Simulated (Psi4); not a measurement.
# SiF2 (SMILES F[Si]F), step by step

Aim: a geometry optimisation (singlet SiF2, MP2/aug-cc-pVDZ), then the energy (doublet [SiF2]+, UMP2/aug-cc-pVDZ), then a structure relaxation (doublet [SiF2]+, UMP2/aug-cc-pVDZ), then a single-point energy (singlet SiF2, MP2/aug-cc-pVDZ) of F2Si. 

The results are computed with Psi4 1.11.

**Experimental background.**

The species is the free difluorosilylene molecule, with a singlet ground state, X ¹A₁. All values are taken from reference works.

Geometry offers the most direct comparison. Microwave spectroscopy gives an equilibrium Si–F distance of 1.590 Å and an equilibrium F–Si–F angle of 100.8° [5], which correspond to the minimum of a calculated potential surface. The effective r₀ angle is 101.0° [4]. The rotational constants A₀ = 1.021, B₀ = 0.294 and C₀ = 0.228 cm⁻¹ [4] belong to the ground vibrational level, so constants computed from a static geometry differ from them by vibrational averaging.

For the gas, the symmetric stretch is given as 853 cm⁻¹ and the bend as 344 cm⁻¹ [3]. A second compilation puts the bend at 345 cm⁻¹, listed with matrix data but possibly from gas-phase work, and the symmetric and antisymmetric stretches of the matrix-isolated molecule at 851.5 and 864.6 cm⁻¹ [2]. These are observed fundamentals. Harmonic frequencies should lie above them, by roughly 10 cm⁻¹ for the stretches and less for the bend. The matrix values also contain a shift due to the host, which a calculation on the free molecule leaves out.

The electric dipole moment of the singlet is 1.23 ± 0.02 D [1].

Two excited states have r₀ structures from electronic spectroscopy. The triplet ³B₁ has a bond length of 1.586 Å and an angle of 113.1°, and the singlet ¹B₁ has 1.601 Å and 115.9° [3]. The origin T₀₀ of the triplet lies 26319.478 cm⁻¹ above the ground state [3]. It connects the lowest vibrational levels of the two states, so its counterpart is the adiabatic energy difference corrected for the change in zero-point energy, not the vertical excitation energy. The singlet A ¹B₁ is excited from the ground state at 225 nm in laser-induced fluorescence on fluorine-containing plasmas [6]. That wavelength marks a vibronic transition and is likewise no measure of the vertical energy.

The enthalpy of formation is much less settled. The values for the gas are −638 ± 6 kJ/mol at 298 K [9], −619 ± 17 kJ/mol from tensimetric work [7], −587.85 kJ/mol [8] and −582 kJ/mol from transpiration measurements [7]. The first two agree within their uncertainties. The last two are older values and carry less weight. With 56 kJ/mol between the extremes, the set can expose a gross error in a computed enthalpy but cannot rank good methods.

The first ionisation energy of 11.29 ± 0.1 eV, from retarding-potential-difference electron impact [10], is an old threshold. Later values are lower, near 10.8 eV, and it is a poor target for calculation.

Sources

[1] a printed reference work, on gas-phase electric dipole moments of inorganic molecules
[2] a printed reference work, on vibrational frequencies of triatomic metal halides
[3] a printed reference work, on spectroscopy of triatomic heavy carbene analogs
[4] a printed reference work, on rotational constants and geometry of small molecules
[5] a printed reference work, on gas-phase molecular structures of inorganic molecules
[6] a printed reference work, on laser-induced fluorescence detection of plasma species
[7] a printed reference work, on structures and heats of formation of silylenes
[8] a printed reference work, on thermochemical and exergy tables of inorganic chemicals
[9] a printed reference work, on enthalpies of formation of free radicals
[10] a printed reference work, on ionization and appearance potentials of silicon compounds

The runs below aren't set against these values.

### 1 The structure to begin with

SiF2: 3 atoms, total charge 0, spin state singlet. As SMILES, `F[Si]F`. Geometry: relaxed at GFN2-xTB. The run starts from this shape.

Bond lengths: Si1–F2 1.617 Å, Si1–F3 1.616 Å. Angles: F2–Si1–F3 92.6°.

### 2 A geometry optimisation at MP2/aug-cc-pVDZ (density fitting, density fitting for correlation) (run 1)

Contents of job.in:

```
memory 1600 mb

molecule system {
  0 1
  Si     0.00797464    -0.01451310    -1.40748691
  F      2.20328838    -0.03276785     0.71915417
  F     -2.21126302     0.04728095     0.68831384
  units bohr
}

set {
  freeze_core true
}

e_tot, wfn = optimize('mp2/aug-cc-pVDZ', return_wfn=True)
```

Started as:

```
$ psi4 -n 1 job.in job.out
```

job.out:

```text
[...]
  Running in cs symmetry.
[...]
  Nuclear repulsion =  100.838229405803773
[...]
  Multiplicity = 1
[...]
  Nalpha       = 16
  Nbeta        = 16
[...]
    Number of basis functions: 73
[...]
   @DF-RHF iter   1:  -487.85852986253758   -8.94233e-01   7.76671e-03 ADIIS/DIIS
[...]
   @DF-RHF iter  11:  -487.92444291473487   -1.13687e-13   2.35562e-11 DIIS
[...]
    Orbital Energies [Eh]
    ---------------------
    Doubly Occupied:
       1Ap   -68.910666     2Ap   -26.311284     3Ap   -26.311263
       4Ap    -6.241125     5Ap    -4.343404     1App   -4.343319
       6Ap    -4.341441     7Ap    -1.602496     8Ap    -1.582792
       9Ap    -0.784949    10Ap    -0.708026    11Ap    -0.684371
       2App   -0.672601     3App   -0.646160    12Ap    -0.635360
      13Ap    -0.420502
[...]
  @DF-RHF Final Energy:  -487.92444291473487
   => Energetics <=
    Nuclear Repulsion Energy =             97.3432143703187478
    One-Electron Energy =                -873.4557946337214389
    Two-Electron Energy =                 288.1881373486678513
    Total Energy =                       -487.9244429147348683
[...]
 Multipole Moments:
 ------------------------------------------------------------------------------------
     Multipole            Electronic (a.u.)      Nuclear  (a.u.)        Total (a.u.)
 ------------------------------------------------------------------------------------
 L = 1.  Multiply by 2.5417464519 to convert [e a0] to [Debye]
 Dipole X            :          0.0013069           -0.0058499           -0.0045429
 Dipole Y            :          0.1765323           -0.8699617           -0.6934295
 Dipole Z            :          0.0000000            0.0000000            0.0000000
 Magnitude           :                                                    0.6934444
[...]
  -Total Gradient:
     Atom            X                  Y                   Z
    ------   -----------------  -----------------  -----------------
       1        0.000026038250     0.000002427562     0.000000000000
       2       -0.000054269802     0.000010064644     0.000000000000
       3        0.000028231552    -0.000012492210     0.000000000000
[...]
    Final optimized geometry and variables:
    Molecular point group: cs
    Full point group: Cs
    Geometry (in Bohr), charge = 0, multiplicity = 1:
    SI          -0.007834733682    -1.165141182233     0.000000000000
    F           -2.387195099057     0.874080671687     0.000000000000
    F            2.398732477581     0.841698753489     0.000000000000
    Psi4 run time: 0:00:06.33
[...]
```

On the terminal:

```text
Optimizer: Optimization complete!
```

Wall time 7.5 s (1 thread of Intel Xeon Platinum 8488C (Sapphire Rapids), shared host); peak memory 0.28 GiB.

The path in brief:

| step | energy from the first frame kept (eV) | largest force (eV/Å) |
| --- | --- | --- |
| 0 | 0.0000 | 1.6555 |
| 1 | -0.1121 | 0.5146 |
| 2 | -0.1166 | 0.1646 |
| 3 | -0.1171 | 0.0028 |

After the run. Bond lengths: Si1–F2 1.658 Å, Si1–F3 1.658 Å. Angles: F2–Si1–F3 99.6°.

### 3 The doublet cation: the energy at UMP2/aug-cc-pVDZ (density fitting, density fitting for correlation) (run 2)

Contents of f2si.inp:

```
memory 1600 mb

molecule {
  1 2
  Si
  F 1 1.658258
  F 1 1.658189 2 99.57709
}

set globals {
  basis       aug-cc-pVDZ
  reference   uhf
  freeze_core true
}

energy_value, wavefunction = energy('mp2', return_wfn=True)
```

Started as:

```
$ psi4 -i f2si.inp -o f2si.out -n 1
```

f2si.out:

```text
[...]
  Running in cs symmetry.
[...]
  Nuclear repulsion =   97.343225287962909
[...]
  Multiplicity = 2
[...]
  Nalpha       = 16
  Nbeta        = 15
[...]
    Number of basis functions: 73
[...]
   @DF-UHF iter   1:  -487.42060389890725   -5.51435e-01   8.46248e-03 ADIIS/DIIS
[...]
   @DF-UHF iter  14:  -487.53565363885218   -5.34328e-12   6.44133e-09 DIIS
[...]
   @S^2 Observed:                7.585259956E-01
[...]
    Orbital Energies [Eh]
    ---------------------
    Alpha Occupied:
       1Ap   -69.306900     2Ap   -26.601380     3Ap   -26.601363
       4Ap    -6.628536     5Ap    -4.734429     1App   -4.731377
       6Ap    -4.728008     7Ap    -1.883270     8Ap    -1.863035
       9Ap    -1.077252    10Ap    -0.990072    11Ap    -0.962980
       2App   -0.943686     3App   -0.916027    12Ap    -0.907396
      13Ap    -0.810158
    Alpha Virtual:
       4App   -0.277968    14Ap    -0.174029    15Ap    -0.129144
      16Ap    -0.106912     5App   -0.072476    17Ap    -0.051181
      18Ap    -0.035549     6App    0.027912     7App    0.030198
[...]
  @DF-UHF Final Energy:  -487.53565363885218
   => Energetics <=
    Nuclear Repulsion Energy =             97.3432252879629090
    One-Electron Energy =                -863.4600508488415471
    Two-Electron Energy =                 278.5811719220264422
    Total Energy =                       -487.5356536388521818
  UHF NO Occupations:
  HONO-2 :   11 Ap 1.9985333
  HONO-1 :   12 Ap 1.9974330
[...]
 Multipole Moments:
 ------------------------------------------------------------------------------------
     Multipole            Electronic (a.u.)      Nuclear  (a.u.)        Total (a.u.)
 ------------------------------------------------------------------------------------
 L = 1.  Multiply by 2.5417464519 to convert [e a0] to [Debye]
 Dipole X            :          0.9970607            0.6643624            1.6614230
 Dipole Y            :          0.8430343            0.5616855            1.4047198
 Dipole Z            :          0.0000000            0.0000000            0.0000000
 Magnitude           :                                                    2.1756756
[...]
```

It took 2.3 s on 1 thread of Intel Xeon Platinum 8488C (Sapphire Rapids), shared host; peak memory 0.26 GiB.

### 4 The doublet cation: a geometry optimisation at UMP2/aug-cc-pVDZ (density fitting, density fitting for correlation) (run 3)

Contents of f2si.xyz:

```xyz
3
F2Si
Si     0.004605    -0.007412    -0.717900
F      1.263700    -0.019318     0.361154
F     -1.268487     0.026604     0.344019
```

Contents of calc.py:

```python
import psi4

psi4.set_memory(1600000000)
psi4.set_num_threads(1)
psi4.set_output_file('psi4.out', False)

with open('f2si.xyz') as f:
    atoms = ''.join(f.readlines()[2:])
m = psi4.geometry('1 2\n' + atoms + 'symmetry c1')

psi4.set_options(dict(reference='uhf', freeze_core=True))

result = psi4.optimize("mp2/aug-cc-pVDZ")
print(f'mp2/aug-cc-pVDZ energy: {result:.10f} Eh')
m.save_xyz_file('final.xyz', False)
```

Started as:

```
$ python calc.py
```

psi4.out, shortened:

```text
[...]
  Running in c1 symmetry.
[...]
  Nuclear repulsion =   97.343212672005649
[...]
  Multiplicity = 2
[...]
  Nalpha       = 16
  Nbeta        = 15
[...]
    Number of basis functions: 73
[...]
   @DF-UHF iter   1:  -487.42060379481671   -5.51436e-01   6.43876e-03 ADIIS/DIIS
[...]
	DF-SCS-MP2 Total Energy (a.u.)     :  -487.99390407405542
	DF-SOS-MP2 Total Energy (a.u.)     :  -487.98413301263128
[...]
   @DF-UHF iter  13:  -487.55885145555067   -1.70530e-13   5.42060e-11 DIIS
[...]
   @S^2 Observed:                7.549210159E-01
[...]
  @DF-UHF Final Energy:  -487.55885145555067
   => Energetics <=
    Nuclear Repulsion Energy =             99.8328342811689140
    One-Electron Energy =                -868.0005058468184416
    Two-Electron Energy =                 280.6088201100988044
    Total Energy =                       -487.5588514555506663
  UHF NO Occupations:
  HONO-2 :   14  A 1.9993004
  HONO-1 :   15  A 1.9985655
[...]
 Multipole Moments:
 ------------------------------------------------------------------------------------
     Multipole            Electronic (a.u.)      Nuclear  (a.u.)        Total (a.u.)
 ------------------------------------------------------------------------------------
 L = 1.  Multiply by 2.5417464519 to convert [e a0] to [Debye]
 Dipole X            :         -0.0050797           -0.0043933           -0.0094730
 Dipole Y            :         -0.7513913           -0.6499034           -1.4012948
 Dipole Z            :         -0.0000000            0.0000000           -0.0000000
 Magnitude           :                                                    1.4013268
[...]
	Warning: cc_lambda option is changed to TRUE
	For this residual convergence, default PCG convergence is:     1.00e-07
[...]
	DF-SCS-MP2 Total Energy (a.u.)     :  -488.01037216002265
	DF-SOS-MP2 Total Energy (a.u.)     :  -488.00067342729869
	DF-SCS(N)-MP2 Total Energy (a.u.)  :  -487.78950845747391
[...]
	DF-MP2 Total Energy (a.u.)         :  -488.02976962547058
[...]
    Final optimized geometry and variables:
    Molecular point group: c1
    Full point group: Cs
    Geometry (in Angstrom), charge = 1, multiplicity = 2:
    SI          -0.003113639777    -0.460604715307     0.000000000000
    F           -1.365457813532     0.348387279302    -0.000000000000
    F            1.370042939480     0.329896267545     0.000000000000
[...]
```

Standard output:

```text
Optimizer: Optimization complete!
mp2/aug-cc-pVDZ energy: -488.0297696255 Eh
```

It took 17 s on 1 thread of Intel Xeon Platinum 8488C (Sapphire Rapids), shared host; peak memory 0.7 GiB.

Steps, from the record of the run:

| step | energy from the first frame kept (eV) | largest force (eV/Å) |
| --- | --- | --- |
| 0 | 0.0000 | 4.3496 |
| 1 | -0.3917 | 1.4246 |
| 2 | -0.4421 | 0.2558 |
| 3 | -0.4441 | 0.0410 |
| 4 | -0.4442 | 0.0071 |

After the run. Bond lengths: Si1–F2 1.584 Å, Si1–F3 1.584 Å. Angles: F2–Si1–F3 119.4°.

### 5 The energy at MP2/aug-cc-pVDZ (density fitting, density fitting for correlation) (run 4)

Contents of calc.dat:

```
memory 1600 MB

molecule m {
  0 1
  Si     0.003602    -0.005802    -0.561946
  F      1.365871    -0.022343     0.247003
  F     -1.369180     0.027258     0.228513
  symmetry c1
}

set {
  basis       aug-cc-pVDZ
  freeze_core true
}

e = energy("mp2")
print_variables()
```

Started as:

```
$ psi4 -n 1 calc.dat calc.out
```

calc.out:

```text
[...]
  Running in c1 symmetry.
[...]
  Nuclear repulsion =   99.832857586420488
[...]
  Multiplicity = 1
[...]
  Nalpha       = 16
  Nbeta        = 16
[...]
    Number of basis functions: 73
[...]
   @DF-RHF iter   1:  -487.84920935777393   -8.22651e-01   5.70171e-03 DIIS/ADIIS
[...]
   @DF-RHF iter   9:  -487.90904303415624   -3.43903e-11   9.15789e-09 DIIS
[...]
    Orbital Energies [Eh]
    ---------------------
    Doubly Occupied:
       1A    -68.896843     2A    -26.333844     3A    -26.333838
       4A     -6.231086     5A     -4.334795     6A     -4.332349
       7A     -4.331335     8A     -1.636568     9A     -1.622930
      10A     -0.810068    11A     -0.749508    12A     -0.708119
      13A     -0.700000    14A     -0.678357    15A     -0.673846
      16A     -0.382618
[...]
  @DF-RHF Final Energy:  -487.90904303415624
   => Energetics <=
    Nuclear Repulsion Energy =             99.8328575864204879
    One-Electron Energy =                -877.9715978392804345
    Two-Electron Energy =                 290.2296972187037341
    Total Energy =                       -487.9090430341562410
[...]
 Multipole Moments:
 ------------------------------------------------------------------------------------
     Multipole            Electronic (a.u.)      Nuclear  (a.u.)        Total (a.u.)
 ------------------------------------------------------------------------------------
 L = 1.  Multiply by 2.5417464519 to convert [e a0] to [Debye]
 Dipole X            :          0.0042914           -0.0043931           -0.0001017
 Dipole Y            :          0.6348488           -0.6499028           -0.0150540
 Dipole Z            :         -0.0000000            0.0000000           -0.0000000
 Magnitude           :                                                    0.0150544
[...]
```

It took 2.2 s on 1 thread of Intel Xeon Platinum 8488C (Sapphire Rapids), shared host; peak memory 0.26 GiB.

### 6 Results

| quantity | value |
| --- | --- |
| run 1, MP2/aug-cc-pVDZ: total energy at the end | -488.42186 Eh |
| run 1, MP2/aug-cc-pVDZ: correlation energy (7 core orbitals frozen) | -497.4 mEh |
| doublet cation, run 2: total energy | -488.01345 Eh |
| doublet cation, run 2: HOMO energy (Hartree–Fock orbitals) (highest over α and β) | -22.05 eV |
| doublet cation, run 2: LUMO energy (Hartree–Fock orbitals) (lowest over α and β) | -9.82 eV |
| doublet cation, run 2: correlation energy (7 core orbitals frozen) | -477.8 mEh |
| doublet cation, run 2: ⟨S²⟩ of the reference determinant | 0.759 |
| doublet cation, run 3: total energy at the end | -488.02977 Eh |
| doublet cation, run 3: HOMO energy (Hartree–Fock orbitals) (highest over α and β) | -21.14 eV |
| doublet cation, run 3: LUMO energy (Hartree–Fock orbitals) (lowest over α and β) | -8.79 eV |
| doublet cation, run 3: correlation energy (7 core orbitals frozen) | -470.9 mEh |
| doublet cation, run 3: ⟨S²⟩ of the reference determinant | 0.755 |
| run 4, MP2/aug-cc-pVDZ: total energy | -488.40401 Eh |
| run 4, MP2/aug-cc-pVDZ: HOMO energy (Hartree–Fock orbitals) | -10.41 eV |
| run 4, MP2/aug-cc-pVDZ: LUMO energy (Hartree–Fock orbitals) | 0.60 eV |
| run 4, MP2/aug-cc-pVDZ: HOMO–LUMO gap (Hartree–Fock orbitals) | 11.01 eV |
| run 4, MP2/aug-cc-pVDZ: correlation energy (7 core orbitals frozen) | -495.0 mEh |
| adiabatic ionisation energy (to the doublet cation, no zero-point term) | 10.669 eV |

**Reading.** The adiabatic ionisation energy (to the doublet cation, no zero-point term) is 10.67 eV (246 kcal/mol). The optimisation (run 1, MP2/aug-cc-pVDZ) took 4 steps and changed the energy by -0.117 eV. The optimisation (doublet cation, run 3) took 5 steps and changed the energy by -0.444 eV.
